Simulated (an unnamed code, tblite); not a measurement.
Experiment: gas-phase ionisation energy of RuCp2 (C₁₀H₁₀Ru), 7.45 eV (vertical first ionization energy). Source: a printed reference work on ionization energies and electron affinities of organic molecules, original work of 2001.

Computed vertical ionisation energy of RuCp2 (C10H10Ru). Total charge 0; singlet. The ion is a doublet. Geometry: PBE-D4/def2-SVP. The unnamed code on 4 threads of Intel Xeon Platinum 8488C on a shared host; times are rough and summed over both states.

```xyz
21

Ru    0.000    0.000    0.000
C    -0.765   -1.973   -0.527
C    -0.958   -1.074   -1.638
C    -1.820   -0.005   -1.200
C    -2.159   -0.243    0.180
C    -1.507   -1.459    0.596
H    -0.168   -2.893   -0.539
H    -0.534   -1.191   -2.643
H    -2.167    0.835   -1.814
H    -2.810    0.385    0.801
H    -1.574   -1.920    1.590
C     0.983    1.029    1.652
C     0.752    1.963    0.579
C     1.474    1.499   -0.579
C     2.151    0.277   -0.221
C     1.848   -0.013    1.158
H     0.582    1.104    2.671
H     0.144    2.874    0.637
H     1.512    1.995   -1.556
H     2.795   -0.319   -0.879
H     2.220   -0.869    1.733
```

In the def2 sets Ru takes a core potential; there is no spin–orbit coupling. The xTB rows come from tblite.

```
                            level  wall time  ionisation energy (eV)  computed − measured (eV)
                         GFN1-xTB          –                   12.82                      5.37
                         GFN2-xTB          –                   11.62                      4.17
   PBE-D4/def2-TZVP (with forces)       21 s                    7.37                     -0.08
r2SCAN-D4/def2-TZVP (with forces)       69 s                    7.28                     -0.17
                PBE0-D4/def2-TZVP    2.6 min                    7.31                     -0.14
```

Closest: PBE-D4/def2-TZVP. Raw xTB energies of ions are shifted by several eV. The computed values are electronic, without zero-point energy or spin–orbit coupling, which matters for Ru.

Wall time of the runs with 21 atoms in the input: PBE-D4/def2-TZVP single point in the unnamed code (2 runs), 9.5 to 11 s each on 4 threads; r2SCAN-D4/def2-TZVP single point in the unnamed code (2 runs), 14 to 55 s each on 4 threads; PBE0-D4/def2-TZVP single point in the unnamed code (2 runs), 13 s to 2.4 min each on 4 threads. They ran on Intel Xeon Platinum 8488C. The machines were shared, so the times are rough. The unnamed code was a development build.
